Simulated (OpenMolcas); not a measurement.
# A workflow on C3H9N (trimethylamine)

Wanted: a single-point energy (HF/ANO-S-VDZ), then the energy (CASSCF(2,2)/ANO-S-VDZ), then a single-point energy (CASPT2(2,2)/ANO-S-VDZ) of C3H9N (trimethylamine). 

Program for the calculation: OpenMolcas 26.06.

**What is known from experiment.**

Trimethylamine, N(CH₃)₃: measured properties of the free molecule

In trimethylamine three methyl groups are joined to nitrogen by single bonds in a pyramid, with a lone pair at the apex. All the values below are compiled ones from reference works. For the skeleton, a C–N length of 1.47 Å and a C–N–C angle of 109° are given [6]; both are old, rounded values, and later work gives a slightly shorter bond and an angle of about 111°, so they are no test of a computed geometry.

The pyramid leaves a small total dipole moment, 0.612 D [2]. The first electron is removed from the lone pair, with an adiabatic ionization energy of 7.82 eV and a vertical one of 8.53 eV [1]. The difference of 0.71 eV reflects the flattening of the pyramid in the cation, so a calculation at the fixed neutral geometry belongs beside the vertical value only.

The methyl protons give an NMR shift of 2.1 ppm [5], suited to a coarse comparison.

For the gas at 298.15 K, the formation enthalpy from the elements is −5.81 kcal/mol and the standard entropy 68.6 cal/(mol K) [3]. Combustion of the gas to CO₂, N₂ and liquid water has an enthalpy of −2443.1 kJ/mol [4]. With the usual formation enthalpies of CO₂ and water, this leads to a formation enthalpy less negative than the listed one, which is an older value, by about 0.6 kJ/mol.

Sources

[1] a printed reference work, on ionization energies and electron affinities of organic molecules
[2] a printed reference work, on electric dipole moments of carbon-containing molecules
[3] a printed reference work, on physical properties and handling of methylamines
[4] a printed reference work, on combustion and vaporisation enthalpies of simple compounds
[5] a printed reference work, on proton NMR shifts, units and azeotrope tables
[6] a printed reference work, on structures of covalent nitrogen compounds and metal amides

This is context; the session makes no direct comparison.

## Step 1: The system as given

C3H9N has 13 atoms, charge 0, and is taken as a singlet. As SMILES, `CN(C)C`. The coordinates come from a GFN2-xTB relaxation.

Bond lengths: C1–N2 1.448 Å, N2–C3 1.448 Å, N2–C4 1.447 Å, C1–H5 1.089 Å, C1–H6 1.089 Å, C1–H7 1.102 Å, C3–H8 1.089 Å, C3–H9 1.102 Å, C3–H10 1.089 Å, C4–H11 1.089 Å, C4–H12 1.089 Å, C4–H13 1.103 Å. Some angles: C1–N2–C3 111.3°, C1–N2–C4 111.3°, C3–N2–C4 111.3°, N2–C1–H5 109.1°, N2–C1–H6 109.2°, N2–C1–H7 112.8°, N2–C3–H8 109.1°, N2–C3–H9 112.8°, N2–C3–H10 109.1°, N2–C4–H11 109.1°.

## Step 2: A single-point energy at HF/ANO-S-VDZ (RICD fitting) (run 1)

coord.xyz reads:

```xyz
13

C     -0.519220     1.008330    -0.786380
N     -0.423760    -0.035990     0.211390
C      0.545690     0.299180     1.232730
C     -0.128140    -1.315830    -0.394880
H     -1.294980     0.746380    -1.504610
H     -0.798210     1.942510    -0.300780
H      0.425410     1.165210    -1.331820
H      0.261210     1.240930     1.699610
H      1.568270     0.399780     0.833760
H      0.545800    -0.479840     1.993900
H     -0.912500    -1.561970    -1.109830
H     -0.110900    -2.082760     0.378220
H      0.841340    -1.325930    -0.921310
```

step1.input reads:

```
&GATEWAY
Coord=coord.xyz
Basis=ANO-S-VDZ
Group=NoSym
RICD
&SEWARD
&SCF
PrOrbitals=1 1
```

Started as:

```
export MOLCAS_MEM=1860
pymolcas step1.input > step1.log
```

Output:

```text
--- Start Module: gateway ---
[...]
--- Stop Module: gateway /rc=_RC_ALL_IS_WELL_ ---
--- Start Module: seward ---
[...]
      Basis functions           54
--- Stop Module: seward /rc=_RC_ALL_IS_WELL_ ---
--- Start Module: scf ---
[...]
       Convergence after  10 Iterations
[...]
::    Total SCF energy                               -173.1989755021
[...]
      Total spin, S                                     0.0000000000
[...]
      Total electronic charge=   34.000000
      Total            charge=   -0.000000
[...]
      Dipole Moment (debye):
      Origin of the operator (angstrom)=   -0.1121   -0.0095    0.0561
                   X=  1.0541E+00               Y=  9.1908E-02               Z= -5.2308E-01           Total=  1.1804E+00
      Quadrupole Moment (debye*angstrom):
[...]
--- Stop Module: scf /rc=_RC_ALL_IS_WELL_ ---
[...]
```

It took 2 s on 1 thread of Arm Neoverse V1, shared host; peak memory 0.081 GiB.

## Step 3: A single-point energy at CASSCF(2,2)/ANO-S-VDZ (RICD fitting) (run 2)

coord.xyz is that of step 2.

step2.inp reads:

```
* C3H9N CASSCF

&GATEWAY
 COORD
 coord.xyz
 BASIS
 ANO-S-VDZ
 GROUP
 NoSym
 RICD

&SEWARD

&RASSCF
 FILEORB
 $CurrDir/step1.ScfOrb
 SPIN
 1
 NACTEL
 2 0 0
 INACTIVE
 16
 RAS2
 2
 ORBLISTING
 Nothing
 ORBAPPEAR
 Compact
```

Started as:

```
export MOLCAS_MEM=1860
pymolcas step2.inp > step2.log
```

Output:

```text
--- Start Module: gateway ---
[...]
--- Stop Module: gateway /rc=_RC_ALL_IS_WELL_ ---
--- Start Module: seward ---
[...]
      Basis functions           54
--- Stop Module: seward /rc=_RC_ALL_IS_WELL_ ---
--- Start Module: rasscf ---
[...]
      Number of active orbitals                  2
[...]
      Spin quantum number                      0.0
[...]
      Active orbitals                            2
[...]
      Number of CSFs                             3
[...]
      Number of root(s) required                 1
[...]
      Convergence after 16 iterations
[...]
      printout of CI-coefficients larger than  0.05 for root  1
      energy=    -173.209943
      conf/sym  11     Coeff  Weight
             1  20   0.99642 0.99285
             3  02  -0.08453 0.00715
      Natural orbitals and occupation numbers for root  1
      sym 1:   1.985708   0.014292
      ************************************************************************************************************************
      *                                                    Final results                                                     *
[...]
::    RASSCF root number  1 Total energy:   -173.20994312
[...]
      Total electronic charge=   34.000000
      Total            charge=   -0.000000
[...]
      Dipole Moment (debye):
      Origin of the operator (angstrom)=   -0.1121   -0.0095    0.0561
                   X=  1.1290E+00               Y=  9.8313E-02               Z= -5.6038E-01           Total=  1.2642E+00
      Quadrupole Moment (debye*angstrom):
[...]
--- Stop Module: rasscf /rc=_RC_ALL_IS_WELL_ ---
[...]
```

It took 2.5 s on 1 thread of Arm Neoverse V1, shared host; peak memory 0.083 GiB.

## Step 4: The energy at CASPT2(2,2)/ANO-S-VDZ (RICD fitting, ipea shift 0.25 Eh, pt2 variant SS) (run 3)

coord.xyz is that of step 3.

step3.input reads:

```
&GATEWAY
Coord=coord.xyz
Basis=ANO-S-VDZ
Group=NoSym
RICD
&SEWARD
&RASSCF
FileOrb=$CurrDir/step2.RasOrb
Spin=1
Nactel=2 0 0
Inactive=16
Ras2=2
OrbListing=Nothing
OrbAppear=Compact
&CASPT2
Imaginary=0.2
```

Started as:

```
export MOLCAS_MEM=1860
pymolcas step3.input > step3.log
```

Output:

```text
--- Start Module: gateway ---
[...]
--- Stop Module: gateway /rc=_RC_ALL_IS_WELL_ ---
[...]
      Basis functions           54
[...]
--- Start Module: rasscf ---
[...]
      Number of active orbitals                  2
[...]
      Spin quantum number                      0.0
[...]
      Active orbitals                            2
[...]
      Number of CSFs                             3
[...]
      Number of root(s) required                 1
[...]
      Convergence after  4 iterations
[...]
      printout of CI-coefficients larger than  0.05 for root  1
      energy=    -173.209943
      conf/sym  11     Coeff  Weight
             1  20   0.99642 0.99286
             3  02  -0.08453 0.00714
      Natural orbitals and occupation numbers for root  1
      sym 1:   1.985711   0.014289
      ************************************************************************************************************************
      *                                                    Final results                                                     *
[...]
::    RASSCF root number  1 Total energy:   -173.20994313
[...]
      Total electronic charge=   34.000000
      Total            charge=   -0.000000
[...]
      Dipole Moment (debye):
      Origin of the operator (angstrom)=   -0.1121   -0.0095    0.0561
                   X=  1.1290E+00               Y=  9.8316E-02               Z= -5.6040E-01           Total=  1.2643E+00
      Quadrupole Moment (debye*angstrom):
[...]
--- Stop Module: rasscf /rc=_RC_ALL_IS_WELL_ ---
--- Start Module: caspt2 ---
[...]
      E2 (Variational):          -0.3344958967
      Total energy:            -173.5444390243
[...]
      Reference weight:           0.88557
[...]
::    CASPT2 Root  1     Total energy:   -173.54443902
[...]
--- Stop Module: caspt2 /rc=_RC_ALL_IS_WELL_ ---
[...]
```

Run time: 2.4 s. Hardware: 1 thread of Arm Neoverse V1, shared host; peak memory 0.083 GiB.

## Step 5: Outcome

| quantity | value |
| --- | --- |
| run 1, HF/ANO-S-VDZ: total energy | -173.19898 Eh |
| run 1, HF/ANO-S-VDZ: dipole moment | 1.18 D |
| run 1, HF/ANO-S-VDZ: HOMO energy | -9.57 eV |
| run 1, HF/ANO-S-VDZ: LUMO energy | 3.14 eV |
| run 1, HF/ANO-S-VDZ: HOMO–LUMO gap | 12.72 eV |
| run 2, CASSCF(2,2)/ANO-S-VDZ: total energy | -173.20994 Eh |
| run 2, CASSCF(2,2)/ANO-S-VDZ: dipole moment (CASSCF density) | 1.26 D |
| run 3, CASPT2(2,2)/ANO-S-VDZ: total energy | -173.54444 Eh |
| run 3, CASPT2(2,2)/ANO-S-VDZ: dipole moment (CASSCF density) | 1.26 D |

Mulliken charges (run 3, CASPT2(2,2)/ANO-S-VDZ) of the CASSCF density run from -0.37 on C4 to +0.17 on H6; they depend strongly on the basis.
